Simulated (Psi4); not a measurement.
# ACPF/def2-SVPD (core potential) run of HI (hydrogen iodide)

Aim: the energy change on altering one bond length of HI (hydrogen iodide) at ACPF/def2-SVPD (core potential), from 2 runs. 

The calculation is run with Psi4 1.11.

5 further runs of the same task are left out: 3 that didn't finish, 2 set aside as unsound or not needed.

**What is known from experiment.**

Hydrogen iodide is a heteronuclear diatomic molecule, described here as a gas by values taken from reference works.

The equilibrium H–I distance from microwave spectroscopy is $1.6090$ Å [9]. Other compilations give $1.608$ Å for the vapour [8] and $1.61$ Å, the latter resting mainly on molecular spectroscopy [7].

Infrared spectroscopy of the vapour places the H–I stretch at $2230\ \mathrm{cm^{-1}}$ [8]. The harmonic stretching constant, from a compilation of 1950, is $2309.53\ \mathrm{cm^{-1}}$ [15]. These are different quantities: anharmonicity puts the observed transition about $80\ \mathrm{cm^{-1}}$ below the harmonic constant, and it is the latter that corresponds to a frequency obtained from the curvature of the potential at its minimum.

For dissociation into gaseous hydrogen and iodine atoms at $298$ K, compiled thermochemical data give $71.3\ \mathrm{kcal\,mol^{-1}}$ [1]. A bond enthalpy at the same temperature, compiled from spectroscopic or mass-spectrometric work, is $71.4 \pm 0.2\ \mathrm{kcal\,mol^{-1}}$ [2], and a further tabulated bond energy is $70.5\ \mathrm{kcal\,mol^{-1}}$ [3]. Relative to a static well depth computed without spin–orbit coupling, the dissociation enthalpy at $298$ K is lowered by roughly $7\ \mathrm{kcal\,mol^{-1}}$ through the spin–orbit stabilisation of the free iodine atom and by roughly $3\ \mathrm{kcal\,mol^{-1}}$ through zero-point motion, while thermal terms raise it by roughly $1\ \mathrm{kcal\,mol^{-1}}$.

The enthalpy of formation of the gas from the elements, with solid iodine as the reference state, is positive. Values at $298$ K are $25.94\ \mathrm{kJ\,mol^{-1}}$ [4] and $25.9\ \mathrm{kJ\,mol^{-1}}$ [5]; another compilation gives a standard value of $26.50 \pm 0.1\ \mathrm{kJ\,mol^{-1}}$ [6]. The difference of about $0.6\ \mathrm{kJ\,mol^{-1}}$ exceeds the uncertainty quoted with the last figure, which is the one to prefer; the two lower values are outdated.

The electric dipole moment is small, with listed magnitudes of $0.45$ D [10] and $0.44$ D [12]. A value in SI units, $1.47 \times 10^{-30}\ \mathrm{C\,m}$ [11], also corresponds to $0.44$ D.

The mean polarisability, expressed as a volume, is $5.45$ Å$^3$ in one compilation [11] and $5.40$ Å$^3$ in an older one [13]. Molar refraction gives $5.12$ Å$^3$ [14], an older value that is somewhat low.

In the deuterated molecule DI, the nuclear quadrupole coupling of $^{127}\mathrm{I}$ has an absolute value of $1823$ MHz [16].

Sources

[1] a printed reference work, on bond dissociation energies of gaseous molecules
[2] a printed reference work, on ionic radii and diatomic bond strengths tables
[3] a printed reference work, on bond properties of heteronuclear diatomic molecules
[4] a printed reference work, on standard thermodynamic data of elements and compounds
[5] a printed reference work, on standard enthalpies of formation of common compounds
[6] a printed reference work, on standard thermodynamic data of inorganic substances
[7] a printed reference work, on bond energies and bond lengths of simple molecules
[8] a printed reference work, on XH stretching frequencies of simple hydrides
[9] a printed reference work, on bond lengths and angles of gas-phase inorganic molecules
[10] a printed reference work, on molecular shape, bond polarity and dipole moments
[11] a printed reference work, on molecular dipole moments, polarizabilities and electron affinities
[12] a printed reference work, on bond lengths and dipole moments of small molecules
[13] a printed reference work, on heats of formation and intermolecular forces of molecules
[14] a printed reference work, on dipole moments and polarizabilities of small molecules
[15] a printed reference work, on vibrational spectra and constants of diatomic molecules
[16] a printed reference work, on nuclear quadrupole coupling in diatomic halides

The runs below aren't set against these values.

### 1 The structure to begin with

The species is HI (2 atoms), meant as a singlet with charge 0. As SMILES, `I`. Geometry: relaxed at PBE0-D4/def2-TZVP.

Bond lengths: I1–H2 1.610 Å.

### 2 The energy at ACPF/def2-SVPD (core potential)

The input, input.in:

```
memory 1600 mb

molecule molecule1 {
  I     -0.683900     0.245800    -0.346200
  H      0.683900    -0.245800     0.346200
  units angstrom
}

set basis def2-SVPD
set reference rhf
set scf_type pk
set num_frozen_docc 4

energy("acpf")
```

Command:

```console
psi4 -i input.in -o input.out -n 1
```

input.out, cut to the lines that bear on the results:

```text
[...]
    !!!  WARNING: ECP capability is in beta. Please check occupations closely.  !!!
[...]
  Running in c2v symmetry.
[...]
  Nuclear repulsion =    8.217251164594737
[...]
  Multiplicity = 1
[...]
  Nalpha       = 13
  Nbeta        = 13
[...]
    Number of basis functions: 43
[...]
   @RHF iter   1:  -297.04982459109908   -2.60808e+00   2.30975e-02 DIIS/ADIIS
[...]
   @RHF iter  10:  -297.23319916988720   -5.11591e-13   2.09925e-09 DIIS
[...]
    Orbital Energies [Eh]
    ---------------------
    Doubly Occupied:
       1A1    -7.751678     2A1    -5.608034     1B2    -5.596012
       1B1    -5.596012     3A1    -2.304140     2B2    -2.297865
       2B1    -2.297865     4A1    -2.285696     1A2    -2.285696
       5A1    -0.918148     6A1    -0.533586     3B1    -0.387148
       3B2    -0.387148
[...]
  @RHF Final Energy:  -297.23319916988720
   => Energetics <=
    Nuclear Repulsion Energy =              8.2172511645947370
    One-Electron Energy =                -534.4028461354472483
    Two-Electron Energy =                 228.9523958009653199
    Total Energy =                       -297.2331991698872571
[...]
 Multipole Moments:
 ------------------------------------------------------------------------------------
     Multipole            Electronic (a.u.)      Nuclear  (a.u.)        Total (a.u.)
 ------------------------------------------------------------------------------------
 L = 1.  Multiply by 2.5417464519 to convert [e a0] to [Debye]
 Dipole X            :          0.0000000            0.0000000            0.0000000
 Dipole Y            :          0.0000000           -0.0000000           -0.0000000
 Dipole Z            :         -2.2011809            2.4191337            0.2179528
 Magnitude           :                                                    0.2179528
[...]
      * SCS-MP2 total energy:                 -297.364618622364
[...]
      * MP2 total energy:                     -297.369850718590
[...]
```

It took 2.6 s on 1 thread of AMD EPYC 7B13 (Zen 3), shared host; peak memory 0.19 GiB.

### 3 The distorted shape, same level

The input, input.inp:

```
memory 1600 mb

molecule {
  0 1
  I     -0.957418     0.344105    -0.484659
  H      0.683900    -0.245800     0.346200
}

set {
  basis           def2-SVPD
  reference       rhf
  scf_type        pk
  num_frozen_docc 4
}

e_tot, wfn = energy("acpf", return_wfn=True)
```

Command:

```console
psi4 input.inp input.out -n 1
```

input.out, cut to the lines that bear on the results:

```text
[...]
    !!!  WARNING: ECP capability is in beta. Please check occupations closely.  !!!
[...]
  Running in c2v symmetry.
[...]
  Nuclear repulsion =    6.847884030255519
[...]
  Multiplicity = 1
[...]
  Nalpha       = 13
  Nbeta        = 13
[...]
    Number of basis functions: 43
[...]
   @RHF iter   1:  -296.97280248464432   -2.62241e+00   2.48076e-02 ADIIS/DIIS
[...]
   @RHF iter  10:  -297.20501540719408   -1.08002e-12   4.58175e-09 DIIS
[...]
    Orbital Energies [Eh]
    ---------------------
    Doubly Occupied:
       1A1    -7.756804     2A1    -5.613695     1B2    -5.600379
       1B1    -5.600379     3A1    -2.308364     2B2    -2.303114
       2B1    -2.303114     4A1    -2.289219     1A2    -2.289219
       5A1    -0.892348     6A1    -0.488162     3B1    -0.386262
       3B2    -0.386262
[...]
  @RHF Final Energy:  -297.20501540719408
   => Energetics <=
    Nuclear Repulsion Energy =              6.8478840302555186
    One-Electron Energy =                -531.6711549627445947
    Two-Electron Energy =                 227.6182555252950124
    Total Energy =                       -297.2050154071940824
[...]
 Multipole Moments:
 ------------------------------------------------------------------------------------
     Multipole            Electronic (a.u.)      Nuclear  (a.u.)        Total (a.u.)
 ------------------------------------------------------------------------------------
 L = 1.  Multiply by 2.5417464519 to convert [e a0] to [Debye]
 Dipole X            :          0.0000000            0.0000000            0.0000000
 Dipole Y            :          0.0000000           -0.0000000           -0.0000000
 Dipole Z            :         -2.6829013            2.9028864            0.2199851
 Magnitude           :                                                    0.2199851
[...]
      * SCS-MP2 total energy:                 -297.339646602743
[...]
      * MP2 total energy:                     -297.344033723595
[...]
```

It took 2.5 s on 1 thread of AMD EPYC 7B13 (Zen 3), shared host; peak memory 0.19 GiB.

### 4 Outcome

Level: ACPF/def2-SVPD (core potential), 4 core orbitals frozen.

| quantity | value |
| --- | --- |
| first shape: total energy | -297.38649 Eh |
| first shape: HOMO energy (Hartree–Fock orbitals) | -10.53 eV |
| first shape: LUMO energy (Hartree–Fock orbitals) | 1.86 eV |
| first shape: HOMO–LUMO gap (Hartree–Fock orbitals) | 12.39 eV |
| first shape: correlation energy (4 core orbitals frozen) | -153.3 mEh |
| distorted shape: total energy | -297.36439 Eh |
| distorted shape: HOMO energy (Hartree–Fock orbitals) | -10.51 eV |
| distorted shape: LUMO energy (Hartree–Fock orbitals) | 0.53 eV |
| distorted shape: HOMO–LUMO gap (Hartree–Fock orbitals) | 11.04 eV |
| distorted shape: correlation energy (4 core orbitals frozen) | -159.4 mEh |
| energy change with the I1–H2 bond stretched from 1.610 to 1.932 Å | 0.601 eV |

**Reading.** With the I1–H2 bond stretched from 1.610 to 1.932 Å the energy rises by 0.60 eV (58.0 kJ/mol). The first shape isn't relaxed at this level, so the change isn't measured from a minimum.
